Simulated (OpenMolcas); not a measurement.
# SiH (SMILES [SiH]): levels of theory compared

Aim: a comparison of 3 runs (UM06-2X/6-311G, ROMP2/6-311G, ROCCSD(T)/6-311G) of SiH. 

The calculation is run with OpenMolcas 26.06.

**Experimental background.**

Silylidyne, SiH: measured properties of the free radical

All values refer to the gas-phase diatomic molecule and, apart from the plasma measurement, describe its ground state. All are taken from reference works.

Electronic spectroscopy gives the rotational constant of the X ²Π state, B_e = 7.500 cm⁻¹ [5]. For ²⁸SiH this constant corresponds to the compiled bond lengths, which are 1.520 Å [2] and 1.521 Å [3].

For the vibration, molecular spectroscopy gives a harmonic wavenumber ω_e of 2045 cm⁻¹ for ²⁸SiH [4], while another compilation has 2041.8 cm⁻¹ [2]. Both are harmonic constants, so they compare directly with a calculated harmonic frequency and not with an anharmonic fundamental.

Laser-induced fluorescence detects the radical in silane or disilane plasmas, where it is excited from X ²Π to A ²Δ at 413 nm [6]. This corresponds to a photon energy of about 3.0 eV.

The compiled dissociation energy D₀ is 3.06 eV [4]. It is counted from the lowest vibrational level, so a well depth calculated without zero-point energy should be larger by roughly 0.13 eV, which far exceeds the last digit quoted.

Compiled thermochemical data give an enthalpy of formation from the elements of 376.6 ± 8.4 kJ/mol at 298 K [1]. That uncertainty, nearly 0.1 eV, limits how closely the value can test a calculated energy.

Sources

[1] a printed reference work, on enthalpies of formation of free radicals
[2] a printed reference work, on ab initio calculations of small molecule properties
[3] a printed reference work, on bond force constants and lengths of diatomic molecules
[4] a printed reference work, on spectroscopic constants of diatomic molecules
[5] a printed reference work, on spectroscopic constants of diatomic molecules
[6] a printed reference work, on laser-induced fluorescence detection of plasma species

The runs below aren't set against these values.

### Step 1. The molecule

SiH: 2 atoms, total charge 0, spin state doublet. As SMILES, `[SiH]`. The Si1–H2 distance was set to 2.681 Å, away from the relaxed value.

### Step 2. A single-point energy at UM06-2X/6-311G (run 1)

struct.xyz reads:

```xyz
2

Si     0.000000     0.000000    -1.156360
H      0.000000     0.000000     1.524140
```

mol.input reads:

```
* HSi Kohn-Sham DFT

&GATEWAY
  BasLib=$CurrDir
  Coord=struct.xyz
  Basis=6-311G
  Group=NoSym

&SEWARD
  GridInput
  Grid=UltraFine
  End of Grid

&SCF
  UHF
  Spin=2
  KSDFT=M062X
  Thresholds=1e-10 1e-07 1e-07 1e-05
  PrOrbitals=1 1
```

The basis set 6-311G is read from a file made from the Basis Set Exchange's data (not shown).

Started as:

```sh
$ export MOLCAS_MEM=1860
$ pymolcas mol.input > mol.log
```

Log:

```text
--- Start Module: gateway ---
[...]
--- Stop Module: gateway /rc=_RC_ALL_IS_WELL_ ---
--- Start Module: seward ---
[...]
      Basis functions           24
--- Stop Module: seward /rc=_RC_ALL_IS_WELL_ ---
--- Start Module: scf ---
[...]
       Convergence after  63 Iterations
[...]
::    Total KS-DFT energy                            -289.8693443580
[...]
      Total spin, S                                     0.6970148976
[...]
      Total electronic charge=   15.000000
      Total            charge=   -0.000000
[...]
      Dipole Moment (debye):
      Origin of the operator (angstrom)=    0.0000    0.0000   -1.0632
                   X=  5.9363E-10               Y= -2.3453E-11               Z= -1.8746E+00           Total=  1.8746E+00
      Quadrupole Moment (debye*angstrom):
[...]
--- Stop Module: scf /rc=_RC_ALL_IS_WELL_ ---
[...]
```

Wall time 19 s (1 thread of Arm Neoverse V1, shared host); peak memory 0.37 GiB.

### Step 3. A single-point energy at ROMP2/6-311G (run 2)

struct.xyz is that of step 2.

mol.inp reads:

```
* HSi ROMP2

&gateway
 baslib = $CurrDir
 coord = struct.xyz
 basis = 6-311G
 group = NoSym

&seward

&scf
 uhf
 spin = 2
 thresholds = 1e-10 1e-07 1e-07 1e-05
 prorbitals = 1 1

&rasscf
 fileorb = $Project.UnaOrb
 spin = 2
 nactel = 1 0 0
 inactive = 7
 ras2 = 1
 outorbitals = Canonical
 orblisting = Nothing

&caspt2
 ipea = 0.0
 frozen = 5
```

The basis set 6-311G is read from a file made from the Basis Set Exchange's data (not shown).

Started as:

```sh
$ export MOLCAS_MEM=1860
$ pymolcas mol.inp > mol.log
```

Log:

```text
--- Start Module: gateway ---
[...]
--- Stop Module: gateway /rc=_RC_ALL_IS_WELL_ ---
[...]
      Basis functions           24
[...]
       Convergence after  21 Iterations
[...]
::    Total SCF energy                               -289.3147273714
[...]
      Total spin, S                                     0.5039431868
[...]
--- Start Module: rasscf ---
[...]
      Number of active orbitals                  1
[...]
      Spin quantum number                      0.5
[...]
      Active orbitals                            1
[...]
      Number of CSFs                             1
[...]
      Number of root(s) required                 1
[...]
      Convergence after  7 iterations
[...]
      printout of CI-coefficients larger than  0.05 for root  1
      energy=    -289.314812
      conf/sym  1     Coeff  Weight
             1  u   1.00000 1.00000
      Natural orbitals and occupation numbers for root  1
      sym 1:   1.000000
      ************************************************************************************************************************
      *                                                    Final results                                                     *
[...]
::    RASSCF root number  1 Total energy:   -289.31481162
[...]
      Total electronic charge=   15.000000
      Total            charge=   -0.000000
[...]
      Dipole Moment (debye):
      Origin of the operator (angstrom)=    0.0000    0.0000   -1.0632
                   X= -9.4724E-11               Y=  4.1659E-09               Z= -3.8251E+00           Total=  3.8251E+00
      Quadrupole Moment (debye*angstrom):
[...]
--- Stop Module: rasscf /rc=_RC_ALL_IS_WELL_ ---
--- Start Module: caspt2 ---
[...]
 ###    WARNING: User changed nr of frozen orbitals.                         ###
 ###############################################################################
[...]
      E2 (Variational):          -0.0466701154
      Total energy:            -289.3614817351
[...]
      Reference weight:           0.95454
[...]
::    CASPT2 Root  1     Total energy:   -289.36148174
[...]
--- Stop Module: caspt2 /rc=_RC_ALL_IS_WELL_ ---
[...]
```

Run time: 2.7 s. Hardware: 1 thread of Arm Neoverse V1, shared host; peak memory 0.37 GiB.

### Step 4. A single-point energy at ROCCSD(T)/6-311G (run 3)

struct.xyz is that of step 3.

mol.inp reads:

```
* HSi CCSD(T)
&GATEWAY
BasLib = $CurrDir
Coord = struct.xyz
Basis = 6-311G
Group = NoSym
&SEWARD
&SCF
UHF
Spin = 2
Thresholds = 1e-10 1e-07 1e-07 1e-05
PrOrbitals = 1 1
&RASSCF
FileOrb = $Project.UnaOrb
Spin = 2
Nactel = 1 0 0
Inactive = 7
Ras2 = 1
OutOrbitals = Canonical
OrbListing = Nothing
&MOTRA
JobIph
Frozen = 5
&CCSDT
CCT
Triples = 3
Iterations = 80
Accuracy = 1e-08
Extrapolation = 5 4
```

The basis set 6-311G is read from a file made from the Basis Set Exchange's data (not shown).

Started as:

```sh
$ export MOLCAS_MEM=1860
$ pymolcas mol.inp > mol.log
```

Log:

```text
--- Start Module: gateway ---
[...]
--- Stop Module: gateway /rc=_RC_ALL_IS_WELL_ ---
[...]
      Basis functions           24
[...]
       Convergence after  21 Iterations
[...]
::    Total SCF energy                               -289.3147273714
[...]
      Total spin, S                                     0.5039431868
[...]
      Number of active orbitals                  1
[...]
      Spin quantum number                      0.5
[...]
      Active orbitals                            1
[...]
      Number of CSFs                             1
[...]
      Number of root(s) required                 1
[...]
      Convergence after  7 iterations
[...]
      printout of CI-coefficients larger than  0.05 for root  1
      energy=    -289.314812
      conf/sym  1     Coeff  Weight
             1  u   1.00000 1.00000
      Natural orbitals and occupation numbers for root  1
      sym 1:   1.000000
      ************************************************************************************************************************
      *                                                    Final results                                                     *
[...]
::    RASSCF root number  1 Total energy:   -289.31481162
[...]
      Total electronic charge=   15.000000
      Total            charge=   -0.000000
[...]
      Dipole Moment (debye):
      Origin of the operator (angstrom)=    0.0000    0.0000   -1.0632
                   X= -9.4724E-11               Y=  4.1659E-09               Z= -3.8251E+00           Total=  3.8251E+00
      Quadrupole Moment (debye*angstrom):
[...]
--- Start Module: motra ---
[...]
      *** WARNING: Default frozen orbitals is overwritten by user input.
      *** Default values:   2
[...]
--- Stop Module: motra /rc=_RC_ALL_IS_WELL_ ---
--- Start Module: ccsdt ---
[...]
      Convergence after                    29  Iterations
      Total energy (diff) :    -289.39527880      -0.00000001
[...]
 METHOD                       : CCSD+T(CCSD)+<T3(1)WT1>+<T3(1)UT2> = CCSD(T)
[...]
       CCSD     =      -289.3952788047130
[...]
--- Stop Module: ccsdt /rc=_RC_ALL_IS_WELL_ ---
[...]
```

It took 2.9 s on 1 thread of Arm Neoverse V1, shared host; peak memory 0.37 GiB.

### Step 5. Overview of the runs

| run | level | integration grid | frozen core orbitals | cc max iter | energy (Eh) | wall time |
| --- | --- | --- | --- | --- | --- | --- |
| 1 | UM06-2X/6-311G | UltraFine | – | – | -289.869344 | 19 s |
| 2 | ROMP2/6-311G | – | 5 | – | -289.361482 | 2.7 s |
| 3 | ROCCSD(T)/6-311G | – | 5 | 80 | -289.397038 | 2.9 s |

### Step 6. Outcome

| quantity | value |
| --- | --- |
| run 3: total energy | -289.39704 Eh |
| run 3: (T) correction | -1.76 mEh |

In words: Spin contamination of the reference: run 1 ⟨S²⟩ = 1.18. All runs together took 25 s, the longest 19 s.
